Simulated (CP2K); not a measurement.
# GeH3Br (SMILES [GeH3][Br]): HF/3-21G

Aim: the vertical electron affinity of GeH3Br at HF/3-21G, from 2 runs. 

Program for the calculation: CP2K 2026.2.

6 further runs of the same task are left out: 3 that didn't finish, 3 set aside as unsound or not needed.

**What is known from experiment.**

The values concern the free molecule in the gas phase, which has $C_{3v}$ symmetry and therefore three $a_1$ and three doubly degenerate $e$ fundamentals. A reference work on vibrational spectroscopy gives all six. The Ge–H stretches are at $2116\ \mathrm{cm^{-1}}$ ($\nu_1$, $a_1$) and $2127.0\ \mathrm{cm^{-1}}$ ($\nu_4$, $e$) [1]. The GeH$_3$ deformations follow at $833\ \mathrm{cm^{-1}}$ ($\nu_2$, $a_1$) and $871.4\ \mathrm{cm^{-1}}$ ($\nu_5$, $e$), and the GeH$_3$ rock at $578.1\ \mathrm{cm^{-1}}$ ($\nu_6$, $e$) [1]. The Ge–Br stretch is the lowest, at $305\ \mathrm{cm^{-1}}$ ($\nu_3$, $a_1$) [1]. These are observed fundamentals, not harmonic wavenumbers. The difference matters most for the two Ge–H stretches, where anharmonicity places the fundamental below the harmonic value by some tens of $\mathrm{cm^{-1}}$, more than the separation between the two modes.

For the Ge–Br bond length, one reference work gives $2.297\ \mathrm{Å}$ [2], and another gives $2.299\ \mathrm{Å}$, from microwave and infrared spectroscopy [3]. The two compiled values differ by only $0.002\ \mathrm{Å}$. They serve to check a calculated bond length to about a hundredth of an ångström, but not to decide between methods whose results differ by a few thousandths.

Sources

[1] a printed reference work, on vibrational frequencies of small polyatomic molecules
[2] a printed reference work, on bond lengths, covalent radii and electronegativity differences
[3] a printed reference work, on gas-phase molecular structures, bond lengths and angles

The runs below aren't set against these values.

## (1) The structure to begin with

GeH3Br: 5 atoms, total charge 0, spin state singlet. As SMILES, `[GeH3][Br]`. The coordinates come from a PBE0-D4/def2-TZVP relaxation.

Bond lengths: Ge1–Br2 2.309 Å, Ge1–H3 1.532 Å, Ge1–H4 1.532 Å, Ge1–H5 1.532 Å. Angles: Br2–Ge1–H3 107.2°, Br2–Ge1–H4 107.2°, Br2–Ge1–H5 107.2°, H3–Ge1–H4 111.7°, H3–Ge1–H5 111.7°, H4–Ge1–H5 111.7°.

## (2) A single-point energy at HF/3-21G

The input, molecule.xyz:

```xyz
5

Ge     0.139040     0.013690    -0.129150
Br    -1.548450    -0.152490     1.438270
H      0.128210     1.452190    -0.655100
H     -0.172230    -0.995930    -1.238090
H      1.453450    -0.317450     0.584070
```

The input, qs.inp:

```
&GLOBAL
  PROJECT qs
  RUN_TYPE ENERGY
  PRINT_LEVEL MEDIUM
&END GLOBAL

&FORCE_EVAL
  METHOD QS
  &DFT
    BASIS_SET_FILE_NAME ./3_21g.basis
    POTENTIAL_FILE_NAME POTENTIAL
    &QS
      METHOD GAPW
      EPS_DEFAULT 1.0E-10
    &END QS
    &MGRID
      CUTOFF 280
      REL_CUTOFF 50
      NGRIDS 4
    &END MGRID
    &POISSON
      PERIODIC NONE
      POISSON_SOLVER WAVELET
    &END POISSON
    &SCF
      SCF_GUESS ATOMIC
      EPS_SCF 1.0E-07
      MAX_SCF 150
      ADDED_MOS 3
      &DIAGONALIZATION
        ALGORITHM STANDARD
      &END DIAGONALIZATION
      &MIXING
        METHOD DIRECT_P_MIXING
        ALPHA 0.4
      &END MIXING
    &END SCF
    &XC
      &XC_FUNCTIONAL NONE
      &END XC_FUNCTIONAL
      &HF
        FRACTION 1
        &SCREENING
          EPS_SCHWARZ 1.0E-10
        &END SCREENING
        &MEMORY
          MAX_MEMORY 1050
        &END MEMORY
      &END HF
    &END XC
    &PRINT
      &MOMENTS
        PERIODIC F
        REFERENCE COM
        MAX_MOMENT 1
      &END MOMENTS
      &MO ON
        ENERGIES T
        OCCUPATION_NUMBERS T
        NDIGITS 6
        &EACH
          QS_SCF 0
        &END EACH
        ADD_LAST NUMERIC
      &END MO
      &LOWDIN ON
      &END LOWDIN
      &HIRSHFELD OFF
      &END HIRSHFELD
    &END PRINT
  &END DFT
  &SUBSYS
    &CELL
      ABC 13 13 13
      PERIODIC NONE
    &END CELL
    &TOPOLOGY
      COORD_FILE_NAME molecule.xyz
      COORD_FILE_FORMAT XYZ
      &CENTER_COORDINATES
      &END CENTER_COORDINATES
    &END TOPOLOGY
    &KIND Ge
      BASIS_SET 3-21G
      POTENTIAL ALL
      LEBEDEV_GRID 194
      RADIAL_GRID 100
    &END KIND
    &KIND Br
      BASIS_SET 3-21G
      POTENTIAL ALL
      LEBEDEV_GRID 194
      RADIAL_GRID 100
    &END KIND
    &KIND H
      BASIS_SET 3-21G
      POTENTIAL ALL
      LEBEDEV_GRID 194
      RADIAL_GRID 100
    &END KIND
  &END SUBSYS
&END FORCE_EVAL
```

The run is started by

```
$ OMP_NUM_THREADS=1 cp2k.psmp -i qs.inp > qs.out 2>&1
```

Log:

```text
CP2K| version string:                                       CP2K version 2026.2
[...]
 GLOBAL| Method name                                                        CP2K
[...]
 GLOBAL| Run type                                                         ENERGY
[...]
 DFT| Spin restricted Kohn-Sham (RKS) calculation                            RKS
 DFT| Multiplicity                                                             1
[...]
 DFT| Charge                                                                   0
[...]
 QS| Method:                                                                GAPW
[...]
 QS| Density cutoff [a.u.]:                                                140.0
[...]
 QS| Relative density cutoff [a.u.]:                                        25.0
[...]
                             - Atoms:                                          5
[...]
                             - Spherical basis functions:                     50
[...]
 Number of electrons:                                                         70
[...]
     1 P_Mix/Diag. 0.40E+00    2.9     0.31393456     -4627.2340063037 -4.63E+03
[...]
    13 DIIS/Diag.  0.32E-07    1.1     0.00000002     -4627.1474081170  3.64E-12
  *** SCF run converged in    13 steps ***
[...]
  Overlap energy of the core charge distribution:               0.00001735807059
  Self energy of the core charge distribution:              -1230.29897056788968
  Core Hamiltonian energy:                                  -3755.22359259583891
  Hartree energy:                                             193.57540816571787
  Exchange-correlation energy:                                  0.00000000000000
  Hartree-Fock Exchange energy:                              -168.21013303114182
[...]
                     Mulliken Population Analysis
 #  Atom  Element  Kind  Atomic population                           Net charge
       1     Ge       1         31.139595                              0.860405
       2     Br       2         35.375986                             -0.375986
       3     H        3          1.161473                             -0.161473
       4     H        3          1.161474                             -0.161474
       5     H        3          1.161473                             -0.161473
 # Total charge                             70.000000                  0.000000
[...]
  Dipole moment [Debye]
    X=  0.2006282E+01 Y=  0.1975407E+00 Z= -0.1863580E+01  Total=      2.7453821
 ENERGY| Total FORCE_EVAL ( QS ) energy [hartree]          -4627.147408116952647
[...]
```

Run time: 17 s. Hardware: 1 thread of Arm Neoverse V2, shared host; peak memory 0.86 GiB.

## (3) The doublet anion, same level

molecule.xyz is that of step 2.

The input, run.inp:

```
&GLOBAL
  PROJECT run
  RUN_TYPE ENERGY
  PRINT_LEVEL MEDIUM
&END GLOBAL

&FORCE_EVAL
  METHOD QUICKSTEP
  &DFT
    BASIS_SET_FILE_NAME ./3_21g.basis
    POTENTIAL_FILE_NAME POTENTIAL
    CHARGE -1
    MULTIPLICITY 2
    UKS T
    &QS
      METHOD GAPW
      EPS_DEFAULT 1.0E-10
    &END QS
    &MGRID
      CUTOFF 280
      REL_CUTOFF 50
      NGRIDS 4
    &END MGRID
    &POISSON
      PERIODIC NONE
      POISSON_SOLVER WAVELET
    &END POISSON
    &SCF
      SCF_GUESS ATOMIC
      EPS_SCF 1.0E-07
      MAX_SCF 100
      ADDED_MOS 3
      &DIAGONALIZATION
        ALGORITHM STANDARD
      &END DIAGONALIZATION
      &MIXING
        METHOD DIRECT_P_MIXING
        ALPHA 0.4
      &END MIXING
    &END SCF
    &XC
      &XC_FUNCTIONAL NONE
      &END XC_FUNCTIONAL
      &HF
        FRACTION 1
        &SCREENING
          EPS_SCHWARZ 1.0E-10
        &END SCREENING
        &MEMORY
          MAX_MEMORY 1050
        &END MEMORY
      &END HF
    &END XC
    &PRINT
      &MOMENTS
        PERIODIC F
        REFERENCE COM
        MAX_MOMENT 1
      &END MOMENTS
      &MO ON
        ENERGIES T
        OCCUPATION_NUMBERS T
        NDIGITS 6
        &EACH
          QS_SCF 0
        &END EACH
        ADD_LAST NUMERIC
      &END MO
      &LOWDIN ON
      &END LOWDIN
      &HIRSHFELD OFF
      &END HIRSHFELD
    &END PRINT
  &END DFT
  &SUBSYS
    &CELL
      ABC 13 13 13
      PERIODIC NONE
    &END CELL
    &TOPOLOGY
      COORD_FILE_NAME molecule.xyz
      COORD_FILE_FORMAT XYZ
      &CENTER_COORDINATES
      &END CENTER_COORDINATES
    &END TOPOLOGY
    &KIND Ge
      BASIS_SET 3-21G
      POTENTIAL ALL
      LEBEDEV_GRID 194
      RADIAL_GRID 100
    &END KIND
    &KIND Br
      BASIS_SET 3-21G
      POTENTIAL ALL
      LEBEDEV_GRID 194
      RADIAL_GRID 100
    &END KIND
    &KIND H
      BASIS_SET 3-21G
      POTENTIAL ALL
      LEBEDEV_GRID 194
      RADIAL_GRID 100
    &END KIND
  &END SUBSYS
&END FORCE_EVAL
```

The run is started by

```
$ OMP_NUM_THREADS=1 cp2k.psmp -i run.inp -o run.out
```

Log:

```text
CP2K| version string:                                       CP2K version 2026.2
[...]
 GLOBAL| Method name                                                        CP2K
[...]
 GLOBAL| Run type                                                         ENERGY
[...]
 DFT| Spin unrestricted (spin-polarized) Kohn-Sham calculation               UKS
 DFT| Multiplicity                                                             2
[...]
 DFT| Charge                                                                  -1
[...]
 QS| Method:                                                                GAPW
[...]
 QS| Density cutoff [a.u.]:                                                140.0
[...]
 QS| Relative density cutoff [a.u.]:                                        25.0
[...]
                             - Atoms:                                          5
[...]
                             - Spherical basis functions:                     50
[...]
 Number of electrons:                                                         36
[...]
     1 P_Mix/Diag. 0.40E+00    3.0     1.03649500     -4666.8063239126 -4.67E+03
[...]
    21 DIIS/Diag.  0.42E-07    1.4     0.00000007     -4627.0595120223  0.00E+00
  *** SCF run converged in    21 steps ***
[...]
  Overlap energy of the core charge distribution:               0.00001735807059
  Self energy of the core charge distribution:              -1230.29897056788968
  Core Hamiltonian energy:                                  -3754.91858336200949
  Hartree energy:                                             193.47310507508087
  Exchange-correlation energy:                                  0.00000000000000
  Hartree-Fock Exchange energy:                              -168.45382710346144
[...]
  Ideal and single determinant S**2 :                    0.750000       0.761814
[...]
                     Mulliken Population Analysis
 #  Atom  Element  Kind  Atomic population (alpha,beta) Net charge  Spin moment
       1     Ge       1        16.506393    15.355983     0.137624     1.150410
       2     Br       2        17.843897    17.722888    -0.566784     0.121009
       3     H        3         0.549903     0.640377    -0.190280    -0.090474
       4     H        3         0.549904     0.640376    -0.190279    -0.090472
       5     H        3         0.549904     0.640377    -0.190281    -0.090473
 # Total charge and spin       36.000000    35.000000    -1.000000     1.000000
[...]
  Dipole moment [Debye]
    X= -0.1179080E+01 Y= -0.1161614E+00 Z=  0.1095137E+01  Total=      1.6133962
 ENERGY| Total FORCE_EVAL ( QS ) energy [hartree]          -4627.059512022338822
[...]
```

It took 33 s on 1 thread of Arm Neoverse V2, shared host; peak memory 0.92 GiB.

## (4) What came out

Level: HF/3-21G.

```
                                         quantity           value
                     singlet GeH3Br: total energy  -4627.14741 Eh
                    singlet GeH3Br: dipole moment          2.75 D
                      singlet GeH3Br: HOMO energy       -10.91 eV
                      singlet GeH3Br: LUMO energy         2.76 eV
                    singlet GeH3Br: HOMO–LUMO gap        13.67 eV
                      doublet anion: total energy  -4627.05951 Eh
doublet anion: HOMO energy (highest over α and β)         2.00 eV
 doublet anion: LUMO energy (lowest over α and β)         9.41 eV
                              doublet anion: ⟨S²⟩           0.762
vertical electron affinity (to the doublet anion)       -2.392 eV
```

In words: The anion lies 2.39 eV (55 kcal/mol) above the neutral: the electron isn't bound at this level, and such a value depends on the basis. Without diffuse functions anions come out too high. Hartree–Fock misses the correlation that binds many anions. The HOMO (doublet anion) lies at positive energy, 2.00 eV: the electron is unbound at this level or held by a compact basis; values depend on the basis.
